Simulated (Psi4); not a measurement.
**SiH2 (SMILES [SiH2]): PBE0/def2-SVP (sweep point 2)**

Aim: a geometry optimisation of SiH2. 

The calculation is run with Psi4 1.11.

3 further runs of the same task are left out: 3 set aside as unsound or not needed.

**Experimental background.**

Silylene is a bent molecule with a singlet ground state, in which silicon keeps a lone pair of largely s character and binds the two hydrogens mainly through its p orbitals, so that the H–Si–H angle lies close to a right angle. Reference works give this angle as 92.5° [1] and, for the effective r₀ structure, 92.1° [4]; the Si–H bond length is given as 0.1516 nm [1].

The compiled rotational constants of the ground vibrational level are A₀ = 8.096 cm⁻¹, B₀ = 7.021 cm⁻¹ and C₀ = 3.700 cm⁻¹ [4]. Zero-point motion lowers them slightly, by roughly 2% or less, from the constants of the static equilibrium geometry.

The lone pair also governs the lowest singlet excitation, Ã ¹B₁ ← X̃¹A₁, which promotes one of its electrons into the empty out-of-plane p orbital. Laser-induced fluorescence in silane or disilane plasmas uses excitation at 580 nm [5]. This wavelength pumps a single vibronic band, and is neither an absorption maximum nor a vertical excitation energy.

For the energy of forming the molecule from the elements, a reference work gives an enthalpy of 273 ± 2 kJ/mol for the singlet at 298 K [3]. Older compiled values are lower: kinetic work is quoted at 243, 248, 254 ± 5 and 256 ± 5 kJ/mol [1], and another compilation gives 245.2 ± 15 kJ/mol at 298 K [2]. Later work supports a value near 273 kJ/mol, which is therefore the one to set beside a calculation. The comparison requires the singlet state, since the triplet lies well above it. As compiled figures, these values suit a general check of structure and energetics better than a fine test of method.

Sources

[1] a printed reference work, on structures and heats of formation of silylenes
[2] a printed reference work, on heats of formation of free radicals
[3] a printed reference work, on enthalpies of formation of free radicals
[4] a printed reference work, on rotational constants and geometry of small molecules
[5] a printed reference work, on laser-induced fluorescence detection of plasma species

This is context; the session makes no direct comparison.

### 1 Starting point

SiH2 has 3 atoms, charge 0, and is taken as a singlet. As SMILES, `[SiH2]`. Geometry: relaxed at PBE0-D4/def2-TZVP. The run starts from this shape.

Bond lengths: Si1–H2 1.525 Å, Si1–H3 1.525 Å. Angles: H2–Si1–H3 91.2°.

### 2 A geometry optimisation at PBE0/def2-SVP (sweep point 2)

calc.inp

```
memory 1600 MB

molecule system {
  0 1
  Si    -0.92823347     0.88552566    -0.40364550
  H      1.58793686     1.09339554     0.98738190
  H     -0.65970339    -1.97892120    -0.58373640
  units au
  symmetry c1
}

set globals {
  basis                def2-SVP
  puream               true
  scf_type             pk
  dft_radial_points    99
  dft_spherical_points 590
  g_convergence        gau_tight
  geom_maxiter         50
}

opt("pbe0")
```

On the command line:

```console
psi4 calc.inp calc.out -n 1
```

calc.out:

```text
[...]
  Running in c1 symmetry.
[...]
  Nuclear repulsion =    9.956246047361175
[...]
  Multiplicity = 1
[...]
  Nalpha       = 8
  Nbeta        = 8
[...]
    Number of basis functions: 28
[...]
   @RKS iter   1:  -290.37351834591078   -3.63760e-01   4.24052e-03 DIIS/ADIIS
[...]
   @RKS iter   4:  -290.38524868275869   -6.82121e-12   8.60453e-09 DIIS
[...]
    Orbital Energies [Eh]
    ---------------------
    Doubly Occupied:
       1A    -66.261816     2A     -5.353568     3A     -3.696229
       4A     -3.687263     5A     -3.684591     6A     -0.520140
       7A     -0.337077     8A     -0.250895
[...]
  @RKS Final Energy:  -290.38524868275869
   => Energetics <=
    Nuclear Repulsion Energy =              9.9008034360301913
    One-Electron Energy =                -421.5164292632148317
    Two-Electron Energy =                 137.4209740068345980
    DFT Exchange-Correlation Energy =     -16.1905968624086150
    Empirical Dispersion Energy =           0.0000000000000000
    VV10 Nonlocal Energy =                  0.0000000000000000
    Total Energy =                       -290.3852486827586290
[...]
 Multipole Moments:
 ------------------------------------------------------------------------------------
     Multipole            Electronic (a.u.)      Nuclear  (a.u.)        Total (a.u.)
 ------------------------------------------------------------------------------------
 L = 1.  Multiply by 2.5417464519 to convert [e a0] to [Debye]
 Dipole X            :         -1.2994579            1.4058646            0.1064067
 Dipole Y            :          1.1468695           -1.2407815           -0.0939120
 Dipole Z            :          0.0000000            0.0000000            0.0000000
 Magnitude           :                                                    0.1419220
[...]
  -Total Gradient:
     Atom            X                  Y                   Z
    ------   -----------------  -----------------  -----------------
       1        0.000001291704    -0.000001164036     0.000000000000
       2        0.000000049101     0.000001221271    -0.000000000000
       3       -0.000001206997    -0.000000175327    -0.000000000000
[...]
    Final optimized geometry and variables:
    Molecular point group: c1
    Full point group: Cs
    Geometry (in Bohr), charge = 0, multiplicity = 1:
    SI          -0.102172575356     0.090174998752    -0.000000000000
    H            2.788840876109     0.301453215578     0.000000000000
    H            0.047439770996    -2.804684664158    -0.000000000000
    Psi4 run time: 0:00:09.57
[...]
```

On the terminal:

```text
Optimizer: Optimization complete!
```

Run time: 12 s. Hardware: 1 thread of AMD EPYC 7R43 (Zen 3), shared host; peak memory 0.38 GiB.

Step by step:

```
step  energy from the first frame kept (eV)  largest force (eV/Å)
   0                                 0.0000                0.1756
   1                                -0.0011                0.0038
   2                                -0.0011                0.0001
```

After the run. Bond lengths: Si1–H2 1.534 Å, Si1–H3 1.534 Å. Angles: H2–Si1–H3 91.2°.

### 3 What came out

At PBE0/def2-SVP (sweep point 2):

| quantity | value |
| --- | --- |
| total energy at the end | -290.38525 Eh |
| dipole moment | 0.36 D |
| HOMO energy | -6.83 eV |
| LUMO energy | -3.08 eV |
| HOMO–LUMO gap | 3.75 eV |

At the final geometry: Bond lengths: Si1–H2 1.534 Å, Si1–H3 1.534 Å. Angles: H2–Si1–H3 91.2°. The optimisation took 3 steps and changed the energy by -0.001 eV.
